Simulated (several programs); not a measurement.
## AlN (wurtzite) from semi-empirical methods to plane-wave DFT

Measured values to be reproduced:
- band gap: 6.13 eV (direct gap; 300 K; a printed reference work on semiconductor band gaps, excitons and lattice parameters)
- volume: 10.43 Å³ an atom (from the lattice constants; a axis; 300 K; a printed reference work on general properties of tetrahedral and octahedral semiconductors)

Wurtzite AlN, relaxed with r2SCAN in the unnamed code, was computed with several methods. It is hexagonal, P6_3mc (No. 186); conventional cell a = 3.107 Å, c = 4.979 Å, 10.40 Å³ an atom. Al is surrounded by 4 N at 1.89–1.90 Å; N is surrounded by 4 Al at 1.89–1.90 Å. Spin-unpolarised throughout.

```
CELL_PARAMETERS angstrom
3.10669 0.00000 0.00000
-1.55335 2.69048 0.00000
0.00000 0.00000 4.97859
ATOMIC_POSITIONS crystal
Al 0.33333 0.66667 0.99670
Al 0.66667 0.33333 0.49670
N 0.33333 0.66667 0.37830
N 0.66667 0.33333 0.87830
```

Gaps and times are for a single point on this cell; volume and bulk modulus come from each method's own relaxation or energy curve at fixed shape, which is too stiff where a cell has free coordinates or axes. Times are rough, from shared hosts (Arm Neoverse N1; Arm Neoverse V2; Intel Xeon Platinum 8259CL CPU @ 2.50GHz), and each method has its own mesh and cell size. A dagger marks a closed or tiny gap in a crystal that DFT finds insulating: a failure of the method or a wrong SCF state. A double dagger marks a value from a curve with shape and coordinates held. A star marks a curve whose lowest point is an end point. PM6 (MOPAC), PM7 (MOPAC), GFN1-xTB (tblite), GFN2-xTB (tblite) treat a cluster of cells at its zone centre, which samples few k points: where these miss a band edge, the gap comes out too large for that reason alone. Gaps from k meshes are read at a limited set of points (mesh, symmetry points, PBE's band edges), so each method's own least gap may be somewhat smaller. xTB and the PM methods were fitted mostly to molecules, and can miss a solid's gap by electronvolts. Minimal bases can be far off for gaps. Times of the plane-wave ladder aren't listed, since it ran on unlike processors and cards. GLLB-SC's gap includes the derivative discontinuity. G0W0 is at finite bands, cutoff and mesh. d marks a direct gap, i an indirect one (no mark: not told apart), a dash a value that wasn't computed or didn't pass its checks.

| method | kind | gap (eV) | own volume (Å³/atom) | bulk modulus (GPa) | atoms computed | processor time |
| --- | --- | --- | --- | --- | --- | --- |
| PBEsol | semilocal | – | 10.46 | – | 4 | – |
| light PBE (260 eV and a coarse mesh) | light plane-wave | 4.06 d | – | – | 4 | 1.4 s |
| LDA | semilocal | 4.26 d | 10.21 | – | 4 | – |
| PBE | semilocal | 4.23 d | 10.64 | 194‡ | 4 | – |
| PBE/SZV (CP2K) | small basis | 4.30 d | 11.34*‡ | 167*‡ | 4 | – |
| r2SCAN | semilocal | 4.88 d | 10.40 | 211‡ | 4 | – |
| GFN1-xTB (tblite) | tight binding | 0.69† | – | – | cluster | – |
| GFN2-xTB (tblite) | tight binding | 2.54 | 10.74‡ | 157‡ | cluster | – |
| GLLB-SC (GPAW) | model potential | 6.08 | – | – | 4 | – |
| G0W0@r2SCAN (180 eV screening cutoff) | many-body | 6.28 | – | – | 4 | – |
| G0W0@PBE0 (180 eV screening cutoff) | many-body | 6.78 | – | – | 4 | – |
| PBE/DZVP (CP2K) | small basis | 4.36 d | 10.62‡ | 189‡ | 4 | – |
| HSE06 | hybrid | 5.60 d | 10.37 | – | 4 | – |
| PM7 (MOPAC) | semi-empirical | 9.71 | – | – | cluster | – |
| PBE0 | hybrid | 6.33 d | – | – | 4 | – |
| LC-ωPBE | hybrid | 11.12 d | – | – | 4 | – |
| PM6 (MOPAC) | semi-empirical | 12.56 | – | – | cluster | – |
| PBE/single zeta (GPAW) | small basis | 3.89 d | – | – | 4 | – |
| G0W0@PBE (260 eV screening cutoff) | many-body | 5.96 | – | – | 4 | – |
| Hartree-Fock | exact exchange | 13.55 d | – | – | 4 | – |
| G0W0@HSE06 (180 eV screening cutoff) | many-body | 6.57 | – | – | 4 | – |
| DDH-PBE0 | hybrid | 6.09 d | – | – | 4 | – |
| G0W0@LDA (140 eV screening cutoff) | many-body | 5.88 | – | – | 4 | – |

Against HSE06 (5.60 eV) and with closed or daggered gaps left aside, the nearest gap at the points sampled is that of G0W0@LDA (140 eV screening cutoff) (+0.28 eV) and the farthest that of Hartree-Fock (+7.95 eV). HSE06 is only a yardstick of convenience: for gaps this wide it usually falls short of measured ones, so a larger value can be the better one.

Volumes against r2SCAN's: PBEsol +0.6 %, LDA -1.9 %, PBE +2.3 %, HSE06 -0.3 %.

Comparison with experiment:
- Band gap, measured 6.13 eV: light PBE (260 eV and a coarse mesh) -2.07 eV, LDA -1.87 eV, PBE -1.90 eV, PBE/SZV (CP2K) -1.83 eV, r2SCAN -1.25 eV, GFN1-xTB (tblite) -5.44 eV, GFN2-xTB (tblite) -3.59 eV, GLLB-SC (GPAW) -0.05 eV, G0W0@r2SCAN (180 eV screening cutoff) +0.15 eV, G0W0@PBE0 (180 eV screening cutoff) +0.65 eV, PBE/DZVP (CP2K) -1.77 eV, HSE06 -0.53 eV, PM7 (MOPAC) +3.58 eV, PBE0 +0.20 eV, LC-ωPBE +4.99 eV, PM6 (MOPAC) +6.43 eV, PBE/single zeta (GPAW) -2.24 eV, G0W0@PBE (260 eV screening cutoff) -0.17 eV, Hartree-Fock +7.42 eV, G0W0@HSE06 (180 eV screening cutoff) +0.44 eV, DDH-PBE0 -0.04 eV, G0W0@LDA (140 eV screening cutoff) -0.25 eV.
- Volume, measured 10.43 Å³ an atom: PBEsol +0.3 %, LDA -2.1 %, PBE +2.0 %, r2SCAN -0.3 %, HSE06 -0.6 %.
The calculations are for a static lattice; samples hold vibrations, temperature and, in optical gaps, excitons. A measured value is shown where most reports agree with it, and only for the quantities listed.
